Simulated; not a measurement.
**HO+ (triplet): geometry and frequencies at several levels**

Wanted for HO+ (triplet): geometry and frequencies at several levels. Charge +1. Spin multiplicity 3.

Program: an electronic-structure code. Level of theory: the levels named in each step. These are calculated values, not measurements.

## 1. The system as given

Bond lengths: O1–H2 1.050 Å.

Structure file:

```xyz
2

O     0.0000    0.0000    0.0000
H     0.0000    0.0000    1.0496
```

## 2. A rough first relaxation, PBE-D4/def2-SVP

Input file input.yaml:

```yaml
crystal:
  periodic: [false, false, false]
  atoms:
    - { symbol: O, position_ang: [0.0, 0.0, 0.0] }
    - { symbol: H, position_ang: [0.0, 0.0, 1.04963] }
magnetization:
  spin_polarized: true
  initial_magnetization: 2
total_charge: 1
basis:
  gaussian: { orbitals: def2-SVP }
hamiltonian:
  xc: pbe
  dispersion: d4
relax:
  f_tol: 0.03
  max_steps: 200
```

Started as:

```bash
> dft run input.yaml --threads 1 --pin off --max-ram 2560MiB --backend cpu --events-out ev --progress --plain --runs-dir out
```

Further steps of the session: Relaxation, HF/STO-3G; Frequencies, HF/STO-3G; Relaxation, HF/6-31G*; Frequencies, HF/6-31G*; Relaxation, LDA/def2-SVP; Frequencies, LDA/def2-SVP; Relaxation, PBE-D4/def2-SVP; Frequencies, PBE-D4/def2-SVP; Relaxation, PBE0-D4/def2-TZVPP; Relaxation, MP2/def2-TZVPP; Frequencies, MP2/def2-TZVPP.

What does the calculation give? Wanted: O1–H2 at MP2/def2-TZVPP; frequencies at MP2/def2-TZVPP.

The runs gave:

```
                     quantity      value
      O1–H2 at MP2/def2-TZVPP    1.023 Å
frequencies at MP2/def2-TZVPP  3204 cm⁻¹
```

**Reading.** The O–H distance spreads over 0.070 Å, from HF/6-31G* (shortest) to HF/STO-3G. The geometry at MP2/def2-TZVPP gives a rotational constant B of 17.002 cm⁻¹ for the commonest isotopes; measured is 16.781 cm⁻¹ (a printed reference work, data compilation), a miss of +1.3 %. The misses by level: HF/STO-3G -9.7 % (0.77 s); HF/6-31G* +3.2 % (1.4 s); LDA/def2-SVP -6.4 % (1.2 s); PBE-D4/def2-SVP -5.0 % (0.63 s); PBE0-D4/def2-TZVPP -0.6 % (5.3 s); MP2/def2-TZVPP +1.3 % (4.5 s). No mode is imaginary, so the geometry is a minimum.

**Sources of the measured values.**

A printed reference work, data compilation reports, for the gas of HO+: rotational constant 16.781 cm⁻¹.

Time and hardware: 12 timed runs behind this (inputs of 2 atoms) needed 0.17 to 2.2 s of wall time each (median 0.56 s), on one thread of Intel Xeon 6975P-C (Granite Rapids). For example: PBE-D4/def2-SVP relaxation, 0.17 s; LDA/def2-SVP relaxation, 0.34 s; LDA/def2-SVP vibrational analysis, 0.89 s; PBE-D4/def2-SVP vibrational analysis, 1.2 s; PBE0-D4/def2-TZVPP relaxation, 1.6 s; MP2/def2-TZVPP vibrational analysis, 2.2 s. This isn't a like-for-like benchmark. The hosts were shared, and the program was a development build.
